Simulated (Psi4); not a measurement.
**UMP2/cc-pVTZ run of SiH3 (silyl radical)**

Aim: the vertical ionisation energy of SiH3 (silyl radical) at UMP2/cc-pVTZ, from 2 runs. The job is set up through a Python script.

Program for the calculation: Psi4 1.11.

**Experimental background.**

The silyl radical is a pyramid of $C_{3v}$ symmetry with three Si–H bonds and an unpaired electron in a silicon orbital of mixed 3s and 3p character; the values below are compiled ones from reference works. The 3p part of that orbital appears in ESR of the radical isolated in krypton, where the $^{29}\mathrm{Si}$ anisotropic coupling constant $B$ has a magnitude of $24$ G [5]. The isotropic $^{1}\mathrm{H}$ coupling of the matrix-trapped radical is $8.1$ G [6]. In krypton the radical rotates, and the observed $g_\perp = 2.005$ and $g_\parallel = 2.007$ [5] are motional averages, not the principal values of a fixed molecule.

The pyramid inverts through a planar form, and its umbrella mode $\nu_2$ ($A_1$) lies at $727.9\ \mathrm{cm^{-1}}$ in the gas [4]. This is an anharmonic interval in a double-well potential, so a harmonic frequency computed at the pyramidal minimum should lie above it.

For the energy of the bonds, the enthalpy of formation of the gas at $298$ K is given as $205.4 \pm 13$ kJ/mol [1] and as $200.4 \pm 2.5$ kJ/mol [2], which agree within their uncertainties. The $\mathrm{H_2Si{-}H}$ dissociation energy is listed as $268$ kJ/mol [3], which is low against the usual value of about $290$ kJ/mol and is doubtful as a benchmark. Adding an electron to the half-filled orbital releases $1.406$ eV, the electron affinity [3].

Sources

[1] a printed reference work, on heats of formation of free radicals
[2] a printed reference work, on enthalpies of formation of free radicals
[3] a printed reference work, on structure and properties of AH3 type molecules
[4] a printed reference work, on vibrational frequencies of pyramidal XH3 molecules
[5] a printed reference work, on ESR of matrix-isolated Group IV hydride radicals
[6] a printed reference work, on EPR hyperfine couplings of small inorganic radicals

The runs below aren't set against these values.

### 1 Starting point

The species is SiH3 (4 atoms), meant as a doublet with charge 0. As SMILES, `[SiH3]`. Geometry: relaxed at PBE0-D4/def2-TZVP.

Bond lengths: Si1–H2 1.486 Å, Si1–H3 1.486 Å, Si1–H4 1.486 Å. Angles: H2–Si1–H3 111.2°, H2–Si1–H4 111.2°, H3–Si1–H4 111.2°.

### 2 The energy at UMP2/cc-pVTZ

File h3si.xyz:

```xyz
4
H3Si
Si     0.293780    -0.026900    -0.164030
H      0.559150     0.665300     1.123900
H     -0.224040    -1.401650     0.060130
H     -0.628890     0.763250    -1.019990
```

File run.py:

```python
import psi4

psi4.set_memory(1600000000)
psi4.set_num_threads(1)
psi4.core.set_output_file('h3si.out', False)

with open('h3si.xyz') as f:
    atoms = ''.join(f.readlines()[2:])
mol = psi4.geometry('0 2\n' + atoms + 'symmetry c1')

options = {'basis': 'cc-pVTZ', 'reference': 'uhf', 'puream': True, 'e_convergence': 1e-09, 'd_convergence': 1e-08, 'scf_type': 'pk', 'num_frozen_docc': 5, 'mp2_type': 'conv', 'maxiter': 100}
psi4.set_options(options)

result, w = psi4.energy('mp2', return_wfn=True)
print(f'total energy {result:.8f} hartree = {result * 27.211386:.5f} eV')
```

Command:

```
$ python run.py
```

h3si.out:

```text
=> Loading Basis Set <=

    Name: CC-PVTZ
    Role: ORBITAL
    Keyword: BASIS

         ---------------------------------------------------------
                                   SCF
                              UHF Reference
                        1 Threads,   1525 MiB Core
         ---------------------------------------------------------

  ==> Geometry <==

    Molecular point group: c1
    Full point group: C1

    Geometry (in Angstrom), charge = 0, multiplicity = 2:

       Center              X                  Y                   Z               Mass
    ------------   -----------------  -----------------  -----------------  -----------------
         SI           0.038203226073    -0.003498082856    -0.021330828105    27.976926534650
         H            0.303573226073     0.688701917144     1.266599171895     1.007825032230
         H           -0.479616773927    -1.378248082856     0.202829171895     1.007825032230
         H           -0.884466773927     0.786651917144    -0.877290828105     1.007825032230

  Running in c1 symmetry.

  Rotational constants: A =      4.70245  B =      4.70238  C =      2.77977 [cm^-1]
  Rotational constants: A = 140975.81792  B = 140973.94612  C =  83335.43846 [MHz]
  Nuclear repulsion =   15.603296005737015

  Charge       = 0
  Multiplicity = 2
  Electrons    = 17
  Nalpha       = 9
  Nbeta        = 8

  ==> Algorithm <==

  SCF Algorithm Type is PK.
  DIIS enabled.
  MOM disabled.
  Fractional occupation disabled.
  Guess Type is SAD.
  Energy threshold   = 1.00e-09
  Density threshold  = 1.00e-08
  Integral threshold = 1.00e-12

  ==> Primary Basis <==

  Basis Set: CC-PVTZ
    Blend: CC-PVTZ
    Number of shells: 30
    Number of basis functions: 76
    Number of Cartesian functions: 84
    Spherical Harmonics?: true
    Max angular momentum: 3

  ==> Integral Setup <==

  Using in-core PK algorithm.
   Calculation information:
      Number of atoms:                   4
      Number of AO shells:              30
      Number of primitives:             84
      Number of atomic orbitals:        84
      Number of basis functions:        76

      Integral cutoff                 1.00e-12
      Number of threads:                 1

  Performing in-core PK
  Using 8564402 doubles for integral storage.
  We computed 108345 shell quartets total.
  Whereas there are 108345 unique shell quartets.

  ==> DiskJK: Disk-Based J/K Matrices <==

    J tasked:                  Yes
    K tasked:                  Yes
    wK tasked:                  No
    Memory [MiB]:             1144
    Schwarz Cutoff:          1E-12

  Minimum eigenvalue in the overlap matrix is 3.0691464920E-03.
  Reciprocal condition number of the overlap matrix is 6.3664816532E-04.
    Using symmetric orthogonalization.

  ==> Pre-Iterations <==

  SCF Guess: Superposition of Atomic Densities via on-the-fly atomic UHF (no occupation information).

   -------------------------
    Irrep   Nso     Nmo
   -------------------------
     A         76      76
   -------------------------
    Total      76      76
   -------------------------

  ==> Iterations <==

                        Total Energy        Delta E     RMS |[F,P]|

   @UHF iter SAD:  -290.10681439171867   -2.90107e+02   0.00000e+00
   @UHF iter   1:  -290.61570142471811   -5.08887e-01   1.92191e-03 ADIIS/DIIS
   @UHF iter   2:  -290.63613987761028   -2.04385e-02   6.23939e-04 ADIIS/DIIS
   @UHF iter   3:  -290.63938579486341   -3.24592e-03   2.49729e-04 ADIIS/DIIS
   @UHF iter   4:  -290.64022328710007   -8.37492e-04   6.19688e-05 DIIS
   @UHF iter   5:  -290.64028510582352   -6.18187e-05   1.87254e-05 DIIS
   @UHF iter   6:  -290.64029102018134   -5.91436e-06   6.65110e-06 DIIS
   @UHF iter   7:  -290.64029166221849   -6.42037e-07   2.32694e-06 DIIS
   @UHF iter   8:  -290.64029173974473   -7.75262e-08   5.94555e-07 DIIS
   @UHF iter   9:  -290.64029174522432   -5.47959e-09   2.25915e-07 DIIS
   @UHF iter  10:  -290.64029174609186   -8.67544e-10   6.28355e-08 DIIS
   @UHF iter  11:  -290.64029174614620   -5.43423e-11   1.33051e-08 DIIS
   @UHF iter  12:  -290.64029174614848   -2.27374e-12   2.86340e-09 DIIS
  Energy and wave function converged.

  ==> Post-Iterations <==

   @Spin Contamination Metric:   5.019057813E-03
   @S^2 Expected:                7.500000000E-01
   @S^2 Observed:                7.550190578E-01
   @S   Expected:                5.000000000E-01
   @S   Observed:                5.000000000E-01

    Orbital Energies [Eh]
    ---------------------

    Alpha Occupied:

       1A    -68.788715     2A     -6.138207     3A     -4.251051
       4A     -4.240893     5A     -4.240893     6A     -0.729450
       7A     -0.492935     8A     -0.492933     9A     -0.337275

    Alpha Virtual:

      10A      0.146885    11A      0.146886    12A      0.160154
      13A      0.263941    14A      0.302166    15A      0.302167
      16A      0.322432    17A      0.322432    18A      0.354456
      19A      0.436740    20A      0.436741    21A      0.453416
      22A      0.554086    23A      0.736242    24A      0.736243
      25A      0.836883    26A      0.897266    27A      0.897266
      28A      1.010272    29A      1.090970    30A      1.090971
      31A      1.160236    32A      1.160236    33A      1.167411
      34A      1.235915    35A      1.235917    36A      1.343893
      37A      1.439179    38A      1.446558    39A      1.446562
      40A      1.571792    41A      1.571794    42A      1.597949
      43A      1.625881    44A      1.796103    45A      1.796105
      46A      2.453367    47A      2.629613    48A      2.629616
      49A      2.796004    50A      3.133422    51A      3.133433
      52A      3.436133    53A      3.477129    54A      3.477130
      55A      3.632185    56A      3.634686    57A      3.634688
      58A      3.730837    59A      3.832276    60A      3.832285
      61A      3.873458    62A      3.879207    63A      3.879210
      64A      3.994512    65A      4.184456    66A      4.184456
      67A      4.236790    68A      4.264590    69A      4.301443
      70A      4.301443    71A      4.409536    72A      4.476060
      73A      4.476067    74A      4.943025    75A      4.943029
      76A      5.248280

    Beta Occupied:

       1A    -68.782645     2A     -6.129297     3A     -4.236806
       4A     -4.236806     5A     -4.227690     6A     -0.683675
       7A     -0.485509     8A     -0.485507

    Beta Virtual:

       9A      0.045649    10A      0.167130    11A      0.167132
      12A      0.175084    13A      0.302228    14A      0.304953
      15A      0.304954    16A      0.357575    17A      0.357575
      18A      0.420778    19A      0.457473    20A      0.457474
      21A      0.480649    22A      0.571582    23A      0.749528
      24A      0.749529    25A      0.837963    26A      0.911061
      27A      0.911061    28A      1.026916    29A      1.097862
      30A      1.097863    31A      1.189826    32A      1.189827
      33A      1.192945    34A      1.251790    35A      1.251791
      36A      1.379441    37A      1.445514    38A      1.460761
      39A      1.460765    40A      1.590879    41A      1.590881
      42A      1.604998    43A      1.632583    44A      1.799247
      45A      1.799248    46A      2.498218    47A      2.634152
      48A      2.634155    49A      2.799847    50A      3.138199
      51A      3.138210    52A      3.438418    53A      3.478579
      54A      3.478580    55A      3.635542    56A      3.636790
      57A      3.636792    58A      3.734213    59A      3.833422
      60A      3.833431    61A      3.875220    62A      3.882499
      63A      3.882501    64A      3.994907    65A      4.185485
      66A      4.185485    67A      4.239470    68A      4.267238
      69A      4.303872    70A      4.303873    71A      4.413157
      72A      4.476948    73A      4.476954    74A      4.944502
      75A      4.944506    76A      5.252651

    Final Occupation by Irrep:
              A
    DOCC [     8 ]
    SOCC [     1 ]
    NA   [     9 ]
    NB   [     8 ]

  @UHF Final Energy:  -290.64029174614848

   => Energetics <=

    Nuclear Repulsion Energy =             15.6032960057370147
    One-Electron Energy =                -433.5068877517998089
    Two-Electron Energy =                 127.2632999999142953
    Total Energy =                       -290.6402917461484776

  UHF NO Occupations:
  HONO-2 :    7  A 1.9997539
  HONO-1 :    8  A 1.9979857
  HONO-0 :    9  A 1.0000000
  LUNO+0 :   10  A 0.0020143
  LUNO+1 :   11  A 0.0002461
  LUNO+2 :   12  A 0.0002461
  LUNO+3 :   13  A 0.0000046

Computation Completed

Properties will be evaluated at   0.000000,   0.000000,   0.000000 [a0]

Properties computed using the SCF density matrix

 Multipole Moments:

 ------------------------------------------------------------------------------------
     Multipole            Electronic (a.u.)      Nuclear  (a.u.)        Total (a.u.)
 ------------------------------------------------------------------------------------

 L = 1.  Multiply by 2.5417464519 to convert [e a0] to [Debye]
 Dipole X            :          1.0063570           -0.9933632            0.0129939
 Dipole Y            :         -0.0921496            0.0909574           -0.0011922
 Dipole Z            :         -0.5619088            0.5546458           -0.0072630
 Magnitude           :                                                    0.0149336

 ------------------------------------------------------------------------------------

	total time  =          2 seconds =       0.03 minutes
 MINTS: Wrapper to libmints.

   Calculation information:
      Number of threads:                 1
      Number of atoms:                   4
      Number of AO shells:              30
      Number of SO shells:              30
      Number of primitives:             84
      Number of atomic orbitals:        84
      Number of basis functions:        76

      Number of irreps:                  1
      Integral cutoff                 1.00e-12
      Number of functions per irrep: [  76 ]

 OEINTS: Overlap, kinetic, potential, dipole, and quadrupole integrals
         stored in file 35.

      Computing two-electron integrals...done
      Computed 4108811 non-zero two-electron integrals.
        Stored in file 33.

  Module OCC Options:
  ----------------------------------------------------------------------------
  ACTIVE                        => (empty)
  BASIS_RELATIVISTIC            => (empty)
  BENCH                         => (empty)
  CACHELEVEL                    => (empty)
  CCL_ENERGY                    => (empty)
  CC_MAXITER                    => (empty)
  CC_TYPE                       => (empty)
  CEPA_OS_SCALE                 => (empty)
  CEPA_SOS_SCALE                => (empty)
  CEPA_SS_SCALE                 => (empty)
  CEPA_TYPE                     => (empty)
  CI_TYPE                       => (empty)
  CUBEPROP_BASIS_FUNCTIONS      => (empty)
  CUBEPROP_FILEPATH             => (empty)
  CUBEPROP_ISOCONTOUR_THRESHOLD => (empty)
  CUBEPROP_ORBITALS             => (empty)
  CUBEPROP_TASKS                => (empty)
  CUBIC_BASIS_TOLERANCE         => (empty)
  CUBIC_BLOCK_MAX_POINTS        => (empty)
  CUBIC_GRID_OVERAGE            => (empty)
  CUBIC_GRID_SPACING            => (empty)
  CUTOFF                        => (empty)
  DDX                           => (empty)
  DEBUG                         => (empty)
  DERTYPE                       => (empty)
  DF_BASIS_CC                   => (empty)
  DIE_IF_NOT_CONVERGED          => (empty)
  DIIS_MAX_VECS                 => (empty)
  DIIS_MIN_VECS                 => (empty)
  DKH_ORDER                     => (empty)
  DOCC                          => (empty)
  DO_DIIS                       => (empty)
  DO_LEVEL_SHIFT                => (empty)
  DO_SCS                        => (empty)
  DO_SOS                        => (empty)
  E3_SCALE                      => (empty)
  EA_POLES                      => (empty)
  EKT_EA                        => (empty)
  EKT_IP                        => (empty)
  EP_EA_POLES                   => (empty)
  EP_IP_POLES                   => (empty)
  EP_MAXITER                    => (empty)
  EXTERNAL_POTENTIAL_SYMMETRY   => (empty)
  E_CONVERGENCE                 => 1e-09           !
  FREEZE_CORE                   => (empty)
  FREEZE_CORE_POLICY            => (empty)
  FROZEN_DOCC                   => (empty)
  FROZEN_UOCC                   => (empty)
  INTEGRAL_PACKAGE              => (empty)
  IP_POLES                      => (empty)
  LEVEL_SHIFT                   => (empty)
  LITERAL_CFOUR                 => (empty)
  LS_THC_BASIS_TOLERANCE        => (empty)
  LS_THC_DF                     => (empty)
  LS_THC_PRUNING_SCHEME         => (empty)
  LS_THC_RADIAL_POINTS          => (empty)
  LS_THC_SPHERICAL_POINTS       => (empty)
  LS_THC_S_EPSILON              => (empty)
  LS_THC_WEIGHTS_TOLERANCE      => (empty)
  MAT_NUM_COLUMN_PRINT          => (empty)
  MAX_MOGRAD_CONVERGENCE        => (empty)
  MAX_RADIAL_MOMENT             => (empty)
  MBIS_D_CONVERGENCE            => (empty)
  MBIS_MAXITER                  => (empty)
  MBIS_PRUNING_SCHEME           => (empty)
  MBIS_RADIAL_POINTS            => (empty)
  MBIS_SPHERICAL_POINTS         => (empty)
  MOGRAD_DAMPING                => (empty)
  MOLDEN_WITH_VIRTUAL           => (empty)
  MO_MAXITER                    => (empty)
  MO_READ                       => (empty)
  MO_STEP_MAX                   => (empty)
  MO_WRITE                      => (empty)
  MP2_OS_SCALE                  => (empty)
  MP2_SOS_SCALE                 => (empty)
  MP2_SOS_SCALE2                => (empty)
  MP2_SS_SCALE                  => (empty)
  MP2_TYPE                      => CONV            !
  MP_TYPE                       => (empty)
  NAT_ORBS                      => (empty)
  NUM_FROZEN_DOCC               => 5               !
  NUM_FROZEN_UOCC               => (empty)
  NUM_GPUS                      => (empty)
  OCC_ORBS_PRINT                => (empty)
  OEPROP                        => (empty)
  OPT_METHOD                    => (empty)
  ORBITAL_OPTIMIZER_PACKAGE     => (empty)
  ORB_OPT                       => FALSE           !
  ORB_RESP_SOLVER               => (empty)
  ORTH_TYPE                     => (empty)
  OS_SCALE                      => (empty)
  PARENT_SYMMETRY               => (empty)
  PCG_BETA_TYPE                 => (empty)
  PCG_CONVERGENCE               => (empty)
  PCG_MAXITER                   => (empty)
  PCM                           => (empty)
  PE                            => (empty)
  PRINT                         => (empty)
  PRINT_NOONS                   => (empty)
  PROPERTIES                    => (empty)
  PROPERTIES_ORIGIN             => (empty)
  PUREAM                        => TRUE            !
  QC_MODULE                     => (empty)
  RAS1                          => (empty)
  RAS2                          => (empty)
  RAS3                          => (empty)
  RAS4                          => (empty)
  RELATIVISTIC                  => (empty)
  RELAXED                       => (empty)
  REMP_A                        => (empty)
  RESTRICTED_DOCC               => (empty)
  RESTRICTED_UOCC               => (empty)
  RMS_MOGRAD_CONVERGENCE        => (empty)
  R_CONVERGENCE                 => (empty)
  SCF_TYPE                      => PK              !
  SCREENING                     => (empty)
  SCS_TYPE                      => (empty)
  SOCC                          => (empty)
  SOS_TYPE                      => (empty)
  SPIN_SCALE_TYPE               => NONE            !
  SS_SCALE                      => (empty)
  SYMMETRIZE                    => (empty)
  TPDM_ABCD_TYPE                => (empty)
  WFN                           => (empty)
  WFN_TYPE                      => OMP2            !
  WRITER_FILE_LABEL             => (empty)
  ZORA_BASIS_TOLERANCE          => (empty)
  ZORA_NR_DEBUG                 => (empty)
  ZORA_PRUNING_SCHEME           => (empty)
  ZORA_RADIAL_POINTS            => (empty)
  ZORA_SPHERICAL_POINTS         => (empty)

 ==============================================================================
 ==============================================================================
 ==============================================================================

                             MP2

 ==============================================================================
 ==============================================================================
 ==============================================================================

	MO spaces per irreps...

	IRREP   FC   AOCC  BOCC  AVIR    BVIR  FV
	==========================================
	   A     5     4     3    67     68     0
	==========================================

	Computing MP2 energy using SCF MOs (Canonical MP2)...
	==============================================================================
	Nuclear Repulsion Energy (a.u.)    :    15.60329600573701
	SCF Energy (a.u.)                  :  -290.64029174614848
	REF Energy (a.u.)                  :  -290.64029174614848
	Alpha-Alpha Contribution (a.u.)    :    -0.01072461238496
	Alpha-Beta Contribution (a.u.)     :    -0.10235799928193
	Beta-Beta Contribution (a.u.)      :    -0.00342843942464
	Scaled_SS Correlation Energy (a.u.):    -0.00471768393654
	Scaled_OS Correlation Energy (a.u.):    -0.12282959913831
	SCS-MP2 Total Energy (a.u.)        :  -290.76783902922330
	SOS-MP2 Total Energy (a.u.)        :  -290.76312134528678
	SCSN-MP2 Total Energy (a.u.)       :  -290.66520111733342
	SCS-MP2-VDW Total Energy (a.u.)    :  -290.77838651113410
	SOS-PI-MP2 Total Energy (a.u.)     :  -290.78359294514320
	MP2 Correlation Energy (a.u.)      :    -0.11651105109153
	MP2 Total Energy (a.u.)            :  -290.75680279724003
	==============================================================================

	total time  =          0 seconds =       0.00 minutes
```

Standard output:

```text
total energy -290.75680280 hartree = -7911.89559 eV
```

It took 3.6 s on 1 thread of Intel Xeon 6975P-C (Granite Rapids), shared host; peak memory 0.44 GiB.

(Continued in part 2 of 2.)
